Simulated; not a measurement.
# BCl3: relaxing the atoms and harmonic vibrations

Aim: for BCl3, 3 runs in a chain (relaxing the atoms and harmonic vibrations).

Program: an electronic-structure code. Level of theory: DFT PBE+D3(BJ), Gaussian basis def2-SVP, and further levels as typed in the inputs. These are calculated values, not measurements.

**Experimental background.**

Boron trichloride is a planar, trigonal molecule (D₃h) in which three equal B–Cl σ bonds are supplemented by π donation from chlorine into the otherwise empty boron p orbital.

The bond length from gas electron diffraction is 1.742 Å [6]. An older compiled value, 1.72 ± 0.01 Å [5], is short against the modern distance of about 1.74 Å, and the diffraction value is to be preferred. Being averaged over vibration, the latter exceeds the equilibrium distance by some thousandths of an ångström, which matters at the precision quoted.

The π system and the chlorine lone pairs appear in compiled ultraviolet photoelectron data for the gas. The first ionisation, from the in-plane lone-pair orbital 1a₂′, has an adiabatic energy of 11.64 ± 0.02 eV and a vertical energy of 11.73 ± 0.01 eV [4]. For the band assigned to 1e″, the out-of-plane lone pairs, the corresponding energies are 12.19 ± 0.04 and 12.39 ± 0.02 eV [4]; this assignment is disputed, and another study gives the band to the in-plane orbital 3e′. The π-bonding orbital 1a₂″ follows at 14.22 ± 0.02 eV adiabatic and 14.42 ± 0.01 eV vertical [4]. The vertical energies are the ones to set beside a calculation that keeps the cation at the neutral geometry; the adiabatic ones call for a relaxed cation.

The strength of the bonds is reflected in the enthalpy of formation of the gas from the elements, compiled as −96.5 kcal/mol at 298 K [1, 2]. The value of −403.76 kJ/mol in another reference work [3] is the same figure in other units, so the three entries are best counted as one.

Sources

[1] a printed reference work, on thermochemical data for barium, beryllium, bismuth, boron compounds
[2] a printed reference work, on standard thermodynamic properties of inorganic and organic compounds
[3] a printed reference work, on standard thermodynamic data of inorganic and organic substances
[4] a printed reference work, on ultraviolet photoelectron ionization energies of small molecules
[5] a printed reference work, on bond lengths and angles of inorganic molecules
[6] a printed reference work, on gas-phase structures of small inorganic molecules

This is context; the session makes no direct comparison.

### 1 The starting structure

Bond lengths: Cl1–B2 1.843 Å, B2–Cl3 1.843 Å, B2–Cl4 1.843 Å. Angles: Cl1–B2–Cl3 120.0°, Cl1–B2–Cl4 120.0°, Cl3–B2–Cl4 120.0°.

Structure file:

```xyz
4

Cl   -0.9255   -1.5936   -0.0025
B     0.0000    0.0000    0.0043
Cl   -0.9174    1.5983   -0.0020
Cl    1.8429   -0.0047    0.0002
```

### 2 Relaxing the atoms: BCl3

Input file input.yaml:

```yaml
relax:
  f_tol: 0.01
  max_steps: 200
crystal:
  periodic: [false, false, false]
  atoms:
    - { symbol: Cl, position_ang: [-0.925512, -1.593635, -0.002488] }
    - { symbol: B, position_ang: [-4.0e-06, -1.0e-06, 0.00429] }
    - { symbol: Cl, position_ang: [-0.917371, 1.598337, -0.002017] }
    - { symbol: Cl, position_ang: [1.842886, -0.0047, 0.000215] }
basis:
  gaussian: { orbitals: def2-SVP }
hamiltonian:
  xc: pbe
  dispersion: d3bj
```

Launch:

```bash
dft run input.yaml --threads 2 --pin off --max-ram 6144MiB --backend cpu --events-out ev --progress --plain --runs-dir out
```

Output:

```text
Warning: RAYON_NUM_THREADS=2 ignored (pool sized by the plan → 2); use --threads N
The last accepted step is kept in <dir> (removed where the run ends without a failure and the disk answers)
Engine: dft, aarch64-unknown-linux-gnu
Functional definition: PBE
  parameter kappa = 0.804
  parameter beta = 0.06672455060314922
  exchange = pbe_x(kappa = kappa, mu = beta*pi^2/3)
  correlation = pbe_c(beta = beta)
739 factors; their error is unknown
mean field evaluation 1: about -38218.4538 eV, gradient 9.9e0 eV
mean field evaluation 2: about -38218.4904 eV, gradient 9.3e0 eV
mean field evaluation 4: about -38218.7099 eV, gradient 3.6e-1 eV
mean field evaluation 8: about -38218.6700 eV, gradient 1.8e-3 eV
mean field -38218.67004335 eV, -1404.5102185480 hartree, gradient 1.6e-5 eV, S^2 0.000000; 0 other end points of the search recorded, 0 dependent functions left out
the calculation of the forces begins
reference -38218.67006728 eV, -1404.5102194274 hartree; 28, 28 occupied and 40, 40 virtual orbitals, 739 factors
relax step   1: F+E_penalty+E_count = -38218.78708849 eV  Δ(F+E_penalty+E_count) = +0.000e0 eV  max|allowed force component| = 2.014e0 eV/Å  Δτ_max = 0.0000 Å  (24 SCF iters, accepted)
these checks for a lower state are left out or cut short: starts, cluster_reference, orbital_swaps, neighbouring_geometries, increment
739 factors; their error is unknown
mean field evaluation 16: about -38218.9473 eV, gradient 3.7e-2 eV
mean field -38218.90721816 eV, -1404.5189345617 hartree, gradient 3.3e-5 eV, S^2 0.000000; 0 other end points of the search recorded, 0 dependent functions left out
the calculation of the forces begins
reference -38218.90724178 eV, -1404.5189354297 hartree; 28, 28 occupied and 40, 40 virtual orbitals, 739 factors
relax step   2: F+E_penalty+E_count = -38219.02712087 eV  Δ(F+E_penalty+E_count) = -2.400e-1 eV  max|allowed force component| = 9.387e-1 eV/Å  Δτ_max = 0.0536 Å  (23 SCF iters, accepted)
these checks for a lower state are left out or cut short: starts, cluster_reference, orbital_swaps, neighbouring_geometries, increment
739 factors; their error is unknown
mean field -38218.95894707 eV, -1404.5208355640 hartree, gradient 1.9e-5 eV, S^2 0.000000; 0 other end points of the search recorded, 0 dependent functions left out
the calculation of the forces begins
reference -38218.95897049 eV, -1404.5208364245 hartree; 28, 28 occupied and 40, 40 virtual orbitals, 739 factors
relax step   3: F+E_penalty+E_count = -38219.08047897 eV  Δ(F+E_penalty+E_count) = -5.336e-2 eV  max|allowed force component| = 1.144e-1 eV/Å  Δτ_max = 0.0329 Å  (24 SCF iters, accepted)
these checks for a lower state are left out or cut short: starts, cluster_reference, orbital_swaps, neighbouring_geometries, increment
739 factors; their error is unknown
mean field evaluation 32: about -38218.9595 eV, gradient 1.8e-5 eV
mean field -38218.95945775 eV, -1404.5208543310 hartree, gradient 1.8e-5 eV, S^2 0.000000; 0 other end points of the search recorded, 0 dependent functions left out
the calculation of the forces begins
reference -38218.95948114 eV, -1404.5208551906 hartree; 28, 28 occupied and 40, 40 virtual orbitals, 739 factors
relax step   4: F+E_penalty+E_count = -38219.08119182 eV  Δ(F+E_penalty+E_count) = -7.128e-4 eV  max|allowed force component| = 1.710e-3 eV/Å  Δτ_max = 0.0042 Å  (24 SCF iters, accepted)
739 factors; their error is unknown
mean field -38218.95945775 eV, -1404.5208543310 hartree, gradient 1.8e-5 eV, S^2 0.000000; 1 other end points of the search recorded, 0 dependent functions left out
the calculation of the forces begins
reference -38218.95948114 eV, -1404.5208551906 hartree; 28, 28 occupied and 40, 40 virtual orbitals, 739 factors
Total energy: -38219.08121521 eV, -1404.5253288353 hartree
Atom 0 at    -0.880156    -1.515534    -0.001015 Å, force    -0.000831    -0.001431     0.000082 eV/Å
Atom 1 at     0.000007     0.000012     0.000027 Å, force    -0.000074    -0.000128    -0.000248 eV/Å
Atom 2 at    -0.872438     1.520011    -0.000567 Å, force    -0.000804     0.001510     0.000082 eV/Å
Atom 3 at     1.752585    -0.004488     0.001555 Å, force     0.001710     0.000050     0.000084 eV/Å
Dipole moment:     0.000009     0.000016     0.000007 e Å
```

Run time: 3.7 s. Hardware: 2 threads of Arm Neoverse V1, shared host; peak memory 0.12 GiB.

The steps of the relaxation:

| step | energy from step 1 (eV) | largest force component (eV/Å) |
| --- | --- | --- |
| 1 | 0.0000 | 2.0136 |
| 2 | -0.2400 | 0.9387 |
| 3 | -0.2934 | 0.1144 |
| 4 | -0.2941 | 0.0017 |

Step 1 is the start.

Before: Bond lengths: Cl1–B2 1.843 Å, B2–Cl3 1.843 Å, B2–Cl4 1.843 Å. Angles: Cl1–B2–Cl3 120.0°, Cl1–B2–Cl4 120.0°, Cl3–B2–Cl4 120.0°.

After: Bond lengths: Cl1–B2 1.753 Å, B2–Cl3 1.753 Å, B2–Cl4 1.753 Å. Angles: Cl1–B2–Cl3 120.0°, Cl1–B2–Cl4 120.0°, Cl3–B2–Cl4 120.0°.

### 3 Relaxing the atoms: B3LYP+D3(BJ), Gaussian basis def2-TZVP

It takes the final geometry of step 2.

Input file input.yaml:

```yaml
relax:
  f_tol: 0.001
  max_steps: 200
crystal:
  periodic: [false, false, false]
  atoms:
    - { symbol: Cl, position_ang: [-0.88015551, -1.51553358, -0.00101496] }
    - { symbol: B, position_ang: [6.92e-06, 1.189e-05, 2.673e-05] }
    - { symbol: Cl, position_ang: [-0.87243784, 1.52001074, -0.00056721] }
    - { symbol: Cl, position_ang: [1.75258543, -0.00448804, 0.00155545] }
basis:
  gaussian: { orbitals: def2-TZVP }
hamiltonian:
  xc: { name: B3LYP }
  dispersion: d3bj
```

Launch:

```bash
dft run input.yaml --threads 2 --pin off --max-ram 6144MiB --backend cpu --events-out ev --progress --plain --runs-dir out
```

Output:

```text
Warning: RAYON_NUM_THREADS=2 ignored (pool sized by the plan → 2); use --threads N
[... 2 set-up lines as earlier in the session ...]
Functional definition: B3LYP
  parameter a0 = 0.2
  parameter ax = 0.72
  parameter ac = 0.81
  exchange = (1 - a0 - ax)*slater_x + ax*b88_x + a0*exact_x
  correlation = (1 - ac)*vwn_rpa_c + ac*lyp_c
958 factors; their error is unknown
mean field evaluation 1: about -38249.4389 eV, gradient 1.6e1 eV
mean field evaluation 2: about -38249.4992 eV, gradient 1.6e1 eV
mean field evaluation 4: about -38250.0323 eV, gradient 7.5e-1 eV
mean field evaluation 8: about -38250.1249 eV, gradient 1.4e-3 eV
mean field -38250.12488491 eV, -1405.6661626547 hartree, gradient 7.0e-6 eV, S^2 0.000000; 0 other end points of the search recorded, 0 dependent functions left out
the calculation of the forces begins
reference -38250.12512508 eV, -1405.6661714807 hartree; 28, 28 occupied and 114, 114 virtual orbitals, 958 factors
relax step   1: F+E_penalty+E_count = -38250.36370177 eV  Δ(F+E_penalty+E_count) = +0.000e0 eV  max|allowed force component| = 2.063e-1 eV/Å  Δτ_max = 0.0000 Å  (26 SCF iters, accepted)
these checks for a lower state are left out or cut short: starts, cluster_reference, orbital_swaps, neighbouring_geometries, increment
958 factors; their error is unknown
mean field evaluation 16: about -38250.0360 eV, gradient 2.5e-4 eV
mean field -38250.12620821 eV, -1405.6662112850 hartree, gradient 6.6e-6 eV, S^2 0.000000; 0 other end points of the search recorded, 0 dependent functions left out
the calculation of the forces begins
reference -38250.12644814 eV, -1405.6662201023 hartree; 28, 28 occupied and 114, 114 virtual orbitals, 958 factors
relax step   2: F+E_penalty+E_count = -38250.36545230 eV  Δ(F+E_penalty+E_count) = -1.751e-3 eV  max|allowed force component| = 9.792e-2 eV/Å  Δτ_max = 0.0040 Å  (30 SCF iters, accepted)
these checks for a lower state are left out or cut short: starts, cluster_reference, orbital_swaps, neighbouring_geometries, increment
958 factors; their error is unknown
mean field -38250.10546243 eV, -1405.6654488915 hartree, gradient 2.7e-5 eV, S^2 0.000000; 0 other end points of the search recorded, 0 dependent functions left out
the calculation of the forces begins
reference -38250.10570175 eV, -1405.6654576864 hartree; 28, 28 occupied and 114, 114 virtual orbitals, 958 factors
relax step   3: F+E_penalty+E_count = -38250.34566518 eV  Δ(F+E_penalty+E_count) = +1.979e-2 eV  max|allowed force component| = 5.312e-1 eV/Å  Δτ_max = 0.0564 Å  (28 SCF iters, rejected (line search))
these checks for a lower state are left out or cut short: starts, cluster_reference, orbital_swaps, neighbouring_geometries, increment
958 factors; their error is unknown
mean field evaluation 32: about -38250.0362 eV, gradient 2.1e-4 eV
mean field -38250.12638606 eV, -1405.6662178209 hartree, gradient 6.4e-6 eV, S^2 0.000000; 0 other end points of the search recorded, 0 dependent functions left out
the calculation of the forces begins
reference -38250.12662578 eV, -1405.6662266305 hartree; 28, 28 occupied and 114, 114 virtual orbitals, 958 factors
relax step   4: F+E_penalty+E_count = -38250.36600498 eV  Δ(F+E_penalty+E_count) = -5.527e-4 eV  max|allowed force component| = 4.127e-4 eV/Å  Δτ_max = 0.0036 Å  (30 SCF iters, accepted)
958 factors; their error is unknown
mean field -38250.12638606 eV, -1405.6662178209 hartree, gradient 6.4e-6 eV, S^2 0.000000; 1 other end points of the search recorded, 0 dependent functions left out
the calculation of the forces begins
reference -38250.12662578 eV, -1405.6662266305 hartree; 28, 28 occupied and 114, 114 virtual orbitals, 958 factors
Total energy: -38250.36624471 eV, -1405.6750324635 hartree
Atom 0 at    -0.876455    -1.509161    -0.000988 Å, force     0.000214     0.000368    -0.000137 eV/Å
Atom 1 at    -0.000002    -0.000003    -0.000041 Å, force     0.000003     0.000005     0.000413 eV/Å
Atom 2 at    -0.868735     1.513609    -0.000542 Å, force     0.000103    -0.000310    -0.000138 eV/Å
Atom 3 at     1.745191    -0.004445     0.001572 Å, force    -0.000320    -0.000064    -0.000138 eV/Å
Dipole moment:    -0.000000    -0.000000    -0.000012 e Å
```

Wall time 14 s (2 threads of Arm Neoverse V1, shared host); peak memory 0.32 GiB.

Step by step:

| step | E - E(step 1) (eV) | largest force component (eV/Å) |
| --- | --- | --- |
| 1 | 0.0000 | 0.2063 |
| 2 | -0.0017 | 0.0979 |
| 3 | 0.0180 | 0.5312 |
| 4 | -0.0023 | 0.0004 |

Step 1 is the start. Step 3 was tried and not accepted.

Before: Bond lengths: Cl1–B2 1.753 Å, B2–Cl3 1.753 Å, B2–Cl4 1.753 Å. Angles: Cl1–B2–Cl3 120.0°, Cl1–B2–Cl4 120.0°, Cl3–B2–Cl4 120.0°.

After: Bond lengths: Cl1–B2 1.745 Å, B2–Cl3 1.745 Å, B2–Cl4 1.745 Å. Angles: Cl1–B2–Cl3 120.0°, Cl1–B2–Cl4 120.0°, Cl3–B2–Cl4 120.0°.

(Part 1 of 2 ends here.)
